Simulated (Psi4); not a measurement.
**GeH3Cl (chlorogermane): CCSD/def2-TZVP**

What is the vertical ionisation energy of GeH3Cl (chlorogermane) at CCSD/def2-TZVP? 

Program for the calculation: Psi4 1.11.

1 further run of the same task is left out (set aside as unsound or not needed).

**Experimental background.**

The values here refer to the free GeH₃Cl molecule, a symmetric top of C₃ᵥ symmetry, and all are compiled values from reference works. The Ge–Cl bond length is 2.150 Å, from infrared and microwave spectroscopy of the gas [3]. The total electric dipole moment in the gas phase is 2.13 ± 0.02 D [2].

Vibrational spectroscopy of the gas gives all six fundamentals, three of species a₁ and three doubly degenerate ones of species e. The Ge–H stretches lie at 2121 cm⁻¹ (ν₁, a₁) and 2129.1 cm⁻¹ (ν₄, e) [1]. The GeH₃ deformations follow at 848 cm⁻¹ (ν₂, a₁) and 874.7 cm⁻¹ (ν₅, e), and the GeH₃ rock at 603.9 cm⁻¹ (ν₆, e) [1]. The lowest fundamental, mainly the Ge–Cl stretch, is at 423 cm⁻¹ (ν₃, a₁) [1]. The two Ge–H stretches are thus only about 8 cm⁻¹ apart, with the degenerate one higher, while the two deformations differ by about 27 cm⁻¹ in the same order.

These are observed fundamentals, and anharmonicity places the two Ge–H stretches some tens of cm⁻¹ below the corresponding harmonic frequencies, with much smaller effects expected for the Ge–Cl stretch. The compiled values suit a general check of a calculation better than a fine test.

Sources

[1] a printed reference work, on vibrational frequencies of small polyatomic molecules
[2] a printed reference work, on gas-phase electric dipole moments of inorganic molecules
[3] a printed reference work, on gas-phase molecular structures, bond lengths and angles

The runs below aren't set against these values.

### Step 1. The system as given

GeH3Cl has 5 atoms, charge 0, and is taken as a singlet. As SMILES, `[Cl][GeH3]`. The coordinates come from a PBE0-D4/def2-TZVP relaxation.

Bond lengths: Cl1–Ge2 2.155 Å, Ge2–H3 1.532 Å, Ge2–H4 1.532 Å, Ge2–H5 1.532 Å. Angles: Cl1–Ge2–H3 107.1°, Cl1–Ge2–H4 107.1°, Cl1–Ge2–H5 107.1°, H3–Ge2–H4 111.7°, H3–Ge2–H5 111.7°, H4–Ge2–H5 111.7°.

### Step 2. A single-point energy at CCSD/def2-TZVP

Input file calc.inp:

```
memory 1600 MB

molecule m {
  0 1
  Cl
  Ge 1 R2
  H 2 R3 1 A3
  H 2 R4 3 A4 1 D4
  H 2 R5 4 A5 3 D5

  R2 = 2.155134
  R3 = 1.531843
  A3 = 107.11447
  R4 = 1.531812
  A4 = 111.72742
  D4 = 117.00925
  R5 = 1.53187
  A5 = 111.72076
  D5 = -125.98986
  symmetry c1
}

set {
  puream true
  e_convergence 1e-09
  d_convergence 1e-08
  scf_type pk
  num_frozen_docc 14
}

E, wfn = energy("ccsd/def2-TZVP", return_wfn=True)
```

The run is started by

```sh
$ psi4 calc.inp calc.out -n 1
```

calc.out:

```text
[...]
  Running in c1 symmetry.
[...]
  Nuclear repulsion =  176.393821016206658
[...]
  Multiplicity = 1
[...]
  Nalpha       = 26
  Nbeta        = 26
[...]
    Number of basis functions: 103
[...]
   @RHF iter   1: -2535.40232020612802   -2.76894e+00   2.64910e-02 ADIIS/DIIS
[...]
   @RHF iter  11: -2536.66235942141429   -1.68257e-11   9.17053e-09 DIIS
[...]
    Orbital Energies [Eh]
    ---------------------
    Doubly Occupied:
       1A   -405.269153     2A   -104.817083     3A    -52.176265
       4A    -46.264573     5A    -46.263562     6A    -46.263561
       7A    -10.546228     8A     -8.012903     9A     -8.011809
      10A     -8.011809    11A     -7.220861    12A     -5.198268
      13A     -5.195526    14A     -5.195526    15A     -1.674188
      16A     -1.671168    17A     -1.671168    18A     -1.666409
      19A     -1.666409    20A     -1.079329    21A     -0.740231
      22A     -0.518609    23A     -0.518598    24A     -0.506640
      25A     -0.443040    26A     -0.443035
[...]
  @RHF Final Energy: -2536.66235942141429
   => Energetics <=
    Nuclear Repulsion Energy =            176.3938210162066582
    One-Electron Energy =               -3884.0204557401339116
    Two-Electron Energy =                1170.9642753025123056
    Total Energy =                      -2536.6623594214147488
[...]
 Multipole Moments:
 ------------------------------------------------------------------------------------
     Multipole            Electronic (a.u.)      Nuclear  (a.u.)        Total (a.u.)
 ------------------------------------------------------------------------------------
 L = 1.  Multiply by 2.5417464519 to convert [e a0] to [Debye]
 Dipole X            :         -0.0002310            0.0001564           -0.0000746
 Dipole Y            :         -0.0002046            0.0001441           -0.0000605
 Dipole Z            :          2.5500639           -1.7035761            0.8464878
 Magnitude           :                                                    0.8464878
[...]
      * MP2 total energy                      = -2537.102455867803201
[...]
      * CCSD total energy                     = -2537.133248755077602
[...]
```

Run time: 59 s. Hardware: 1 thread of Intel Xeon Platinum 8259CL at 2.50GHz (Skylake/Cascade Lake), shared host; peak memory 0.86 GiB.

### Step 3. The doublet cation at the same level

Input file job.json:

```json
{
  "schema_name": "qcschema_input",
  "schema_version": 1,
  "molecule": {
    "schema_name": "qcschema_molecule",
    "schema_version": 2,
    "symbols": ["Cl", "Ge", "H", "H", "H"],
    "geometry": [-3.54474826, -0.04743213, 1.21188136, 0.30575769, -0.02626719, -0.1145174, 0.30311207, 1.24003828, -2.71761514, 1.16974047, -2.78488939, -0.26569549, 1.86043537, 1.47946658, 1.80790098],
    "molecular_charge": 1,
    "molecular_multiplicity": 2,
    "fix_symmetry": "c1",
    "fix_com": true,
    "fix_orientation": true
  },
  "driver": "energy",
  "model": {
    "method": "ccsd",
    "basis": "def2-TZVP"
  },
  "keywords": {
    "reference": "uhf",
    "puream": true,
    "e_convergence": 1e-09,
    "d_convergence": 1e-08,
    "scf_type": "pk",
    "num_frozen_docc": 14,
    "maxiter": 100
  }
}
```

The run is started by

```sh
$ psi4 --qcschema job.json -n 1 --memory 1600MB
```

stdout:

```text
[...]
  Running in c1 symmetry.
[...]
  Nuclear repulsion =  176.393822154375727
[...]
  Multiplicity = 2
[...]
  Nalpha       = 26
  Nbeta        = 25
[...]
    Number of basis functions: 103
[...]
   @UHF iter   1: -2534.99963101457206   -2.36625e+00   2.64996e-02 ADIIS/DIIS
[...]
   @UHF iter  18: -2536.27600794788805   -6.36646e-12   7.18450e-09 DIIS
[...]
   @S^2 Observed:                7.628999934E-01
[...]
    Orbital Energies [Eh]
    ---------------------
    Alpha Occupied:
       1A   -405.489419     2A   -105.206750     3A    -52.397826
       4A    -46.486531     5A    -46.484594     6A    -46.484406
       7A    -10.931905     8A     -8.417307     9A     -8.393845
      10A     -8.392666    11A     -7.442291    12A     -5.421535
      13A     -5.415631    14A     -5.415071    15A     -1.898879
      16A     -1.892930    17A     -1.892226    18A     -1.885230
      19A     -1.885211    20A     -1.466234    21A     -0.982034
      22A     -0.888704    23A     -0.815979    24A     -0.811175
      25A     -0.703850    26A     -0.689680
    Alpha Virtual:
[...]
  @UHF Final Energy: -2536.27600794788805
   => Energetics <=
    Nuclear Repulsion Energy =            176.3938221543757265
    One-Electron Energy =               -3870.1087029683740184
    Two-Electron Energy =                1157.4388728661101595
    Total Energy =                      -2536.2760079478880471
  UHF NO Occupations:
  HONO-2 :   24  A 1.9987174
  HONO-1 :   25  A 1.9955195
[...]
 Multipole Moments:
 ------------------------------------------------------------------------------------
     Multipole            Electronic (a.u.)      Nuclear  (a.u.)        Total (a.u.)
 ------------------------------------------------------------------------------------
 L = 1.  Multiply by 2.5417464519 to convert [e a0] to [Debye]
 Dipole X            :         45.7034704          -47.1431864           -1.4397160
 Dipole Y            :          1.6947342           -1.7122808           -0.0175466
 Dipole Z            :        -15.2348044           15.7620167            0.5272123
 Magnitude           :                                                    1.5333111
[...]
      * MP2 total energy                      = -2536.677166438865243
[...]
      * CCSD total energy                     = -2536.717390601953412
[...]
```

The result, in JSON:

```text
{
 "driver": "energy",
 "model": {
  "method": "ccsd",
  "basis": "def2-TZVP"
 },
 "success": true,
 "return_result": -2536.7173906019534,
 "properties": {
  "calcinfo_nbasis": 103,
  "calcinfo_nmo": 103,
  "calcinfo_nalpha": 26,
  "calcinfo_nbeta": 25,
  "calcinfo_natom": 5,
  "nuclear_repulsion_energy": 176.39382215437573,
  "return_energy": -2536.7173906019534,
  "scf_one_electron_energy": -3870.108702968374,
  "scf_two_electron_energy": 1157.4388728661102,
  "scf_dipole_moment": [-1.439716021436226, -0.017546585357532507, 0.5272123051311404],
  "scf_total_energy": -2536.276007947888,
  "scf_iterations": 18,
  "mp2_same_spin_correlation_energy": -0.10327309237150611,
  "mp2_opposite_spin_correlation_energy": -0.29788539860495133,
  "mp2_singles_energy": -4.769578115437955e-28,
  "mp2_doubles_energy": -0.40115849097645745,
  "mp2_correlation_energy": -0.40115849097645745,
  "mp2_total_energy": -2536.6771664388652,
  "ccsd_same_spin_correlation_energy": -0.10134875785128059,
  "ccsd_opposite_spin_correlation_energy": -0.34003389621332647,
  "ccsd_singles_energy": -1.610536855113685e-17,
  "ccsd_doubles_energy": -0.4413826540646071,
  "ccsd_correlation_energy": -0.4413826540646071,
  "ccsd_total_energy": -2536.7173906019534,
  "ccsd_iterations": 30
 }
}
```

Run time: 4.2 min. Hardware: 1 thread of Intel Xeon Platinum 8259CL at 2.50GHz (Skylake/Cascade Lake), shared host; peak memory 0.87 GiB.

### Step 4. Summary of results

Level: CCSD/def2-TZVP, 14 core orbitals frozen.

| quantity | value |
| --- | --- |
| singlet GeH3Cl: total energy | -2537.13325 Eh |
| singlet GeH3Cl: HOMO energy (Hartree–Fock orbitals) | -12.06 eV |
| singlet GeH3Cl: LUMO energy (Hartree–Fock orbitals) | 3.08 eV |
| singlet GeH3Cl: HOMO–LUMO gap (Hartree–Fock orbitals) | 15.13 eV |
| singlet GeH3Cl: correlation energy (14 core orbitals frozen) | -470.9 mEh |
| singlet GeH3Cl: T1 diagnostic | 0.010 |
| doublet cation: total energy | -2536.71739 Eh |
| doublet cation: HOMO energy (Hartree–Fock orbitals) (highest over α and β) | -18.60 eV |
| doublet cation: LUMO energy (Hartree–Fock orbitals) (lowest over α and β) | -8.97 eV |
| doublet cation: correlation energy (14 core orbitals frozen) | -441.4 mEh |
| doublet cation: ⟨S²⟩ of the reference determinant | 0.763 |
| doublet cation: T1 diagnostic | 0.044 |
| vertical ionisation energy (to the doublet cation) | 11.316 eV |

**Reading.** Removing an electron at fixed nuclei costs 11.32 eV (261 kcal/mol).
